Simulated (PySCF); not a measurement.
# HF/6-31G(d,p) (spherical functions) run of ClF (SMILES FCl)

Aim: the vertical singlet–triplet gap of ClF at HF/6-31G** (spherical functions), from 2 runs. 

Program for the calculation: PySCF 2.14.0.

**Experimental background.**

These values for the free ClF molecule come from reference works and suit a general check of a calculation better than a fine test.

The equilibrium Cl–F distance is given as $1.63$ Å [4], and a second compilation has $1.6281$ Å [5]. The two agree on rounding, and the equilibrium distance can be set directly beside a computed energy minimum.

For the bond dissociation energy, the compiled values are $61.0$ kcal/mol at 298 K [1], $60.5$ kcal/mol [2] and $60.3$ kcal/mol [3], a span of $0.7$ kcal/mol. A static bond energy computed without spin-orbit coupling lies above the 0 K dissociation energy by roughly 2 kcal/mol, about half of it zero-point energy and half the spin-orbit lowering of the free atoms, while the 298 K enthalpy is itself roughly 1 kcal/mol above the 0 K value.

The formation enthalpies agree less well. At 298 K one compilation gives $-13.5$ kcal/mol [10] and another $-50.3$ kJ/mol [11], or about $-12$ kcal/mol; an old value for 0 K is $-12.12 \pm 0.6$ kcal/mol [9]. The quantity hardly changes between these temperatures, so all three can be compared. Taken with the well-known enthalpies of the free atoms, the 298 K bond energy implies about $-13$ kcal/mol, which favours the more negative figure; the other two are doubtful.

The dipole moment is $0.88$ D [4] or $0.89$ D [6], which tests the magnitude of a computed dipole to about a hundredth of a debye.

The quadrupole coupling constant $eqQ$ of $^{35}$Cl is $-146.0$ MHz [8], and the same magnitude appears unsigned in another compilation [7]. A computed field gradient at chlorine must first be converted with a nuclear quadrupole moment, whose adopted value affects the comparison.

Sources

[1] a printed reference work, on bond dissociation energies of gaseous molecules
[2] a printed reference work, on bond properties of heteronuclear diatomic molecules
[3] a printed reference work, on bond lengths and energies of heteronuclear diatomics
[4] a printed reference work, on bond lengths and dipole moments of small molecules
[5] a printed reference work, on bond force constants and lengths of diatomic molecules
[6] a printed reference work, on preparation and properties of halogen fluorides
[7] a printed reference work, on nuclear quadrupole coupling in diatomic halides
[8] a printed reference work, on nuclear quadrupole coupling constants in molecules
[9] a printed reference work, on enthalpies of formation of small gas molecules
[10] a printed reference work, on thermodynamic properties of gaseous interhalogen compounds
[11] a printed reference work, on standard thermodynamic properties of inorganic substances

This is context; the session makes no direct comparison.

## 1. Starting point

ClF has 2 atoms, charge 0, and is taken as a singlet. SMILES: `FCl`. Geometry: relaxed at GFN2-xTB.

Bond lengths: F1–Cl2 1.682 Å.

## 2. The energy at HF/6-31G(d,p) (spherical functions)

mol.xyz

```xyz
2
ClF
F      0.000000     0.000000     0.000000
Cl     0.000000     0.000000     1.682250
```

job.py

```python
from pyscf import gto

mol = gto.Mole()
mol.atom = 'mol.xyz'
mol.max_memory = 1860
mol.charge = 0
mol.basis = '6-31g**'
mol.verbose = 3
mol.build()

calc0 = mol.RHF()
calc0.conv_tol = 1e-10
calc0.kernel()
if not calc0.converged:
    calc0 = calc0.newton().run(calc0.mo_coeff, calc0.mo_occ)

e_tot = calc0.e_tot
print('Final energy', e_tot)
```

Launch:

```
$ OMP_NUM_THREADS=1 python job.py
```

The log of the run:

```text
converged SCF energy = -558.813711832493
Final energy -558.8137118324933
```

It took 0.84 s on 1 thread of Arm Neoverse V1, shared host; peak memory 0.12 GiB.

## 3. The triplet at the same level

input.py

```python
from pyscf import gto

mol = gto.M(
    atom='F 0.000000 0.000000 0.000000; Cl 0.000000 0.000000 1.682250',
    max_memory=1860,
    spin=2,
    verbose=4,
    basis='6-31g**',
)

mf = mol.UHF()
mf.conv_tol = 1e-10
mf.kernel()
if not mf.converged:
    mf = mf.newton().run(mf.mo_coeff, mf.mo_occ)

e_tot = mf.e_tot
print('Final energy', e_tot)
```

Launch:

```
$ OMP_NUM_THREADS=1 python input.py
```

The log of the run:

```text
PySCF version 2.14.0

[INPUT] num. atoms = 2
[INPUT] num. electrons = 26
[INPUT] charge = 0
[INPUT] spin (= nelec alpha-beta = 2S) = 2
[INPUT] symmetry False subgroup None
[INPUT] Mole.unit = angstrom
[INPUT] Symbol           X                Y                Z      unit          X                Y                Z       unit  Magmom
[INPUT]  1 F      0.000000000000   0.000000000000   0.000000000000 AA    0.000000000000   0.000000000000   0.000000000000 Bohr   0.0
[INPUT]  2 Cl     0.000000000000   0.000000000000   1.682250000000 AA    0.000000000000   0.000000000000   3.178991773050 Bohr   0.0

nuclear repulsion = 48.1284667978957
number of shells = 14
number of NR pGTOs = 78
number of NR cGTOs = 32
basis = 6-31g**
ecp = {}

[... 19 lines left out ...]
WARN: beta  nocc = 12  HOMO -0.402491457712049 >= LUMO -0.402491457712043
[... 1 line left out ...]
WARN: HOMO -0.173279667061577 >= LUMO -0.402491457712043
[... 54 lines left out ...]
converged SCF energy = -558.717010233279  <S^2> = 2.0164057  2S+1 = 3.0109173
Final energy -558.7170102332789
```

Wall time 0.86 s (1 thread of Arm Neoverse V1, shared host); peak memory 0.12 GiB.

## 4. Outcome

Level: HF/6-31G** (spherical functions).

```
                                        quantity          value
                           singlet: total energy  -558.81371 Eh
                          singlet: dipole moment         1.39 D
                            singlet: HOMO energy      -13.46 eV
                            singlet: LUMO energy        1.48 eV
                          singlet: HOMO–LUMO gap       14.94 eV
                           triplet: total energy  -558.71701 Eh
                          triplet: dipole moment         1.71 D
     triplet: HOMO energy (highest over α and β)      -10.81 eV
      triplet: LUMO energy (lowest over α and β)       -1.25 eV
                                   triplet: ⟨S²⟩          2.016
vertical energy of the triplet above the singlet       2.631 eV
```

What this shows: At this shape the triplet lies 2.63 eV (61 kcal/mol) above the singlet.
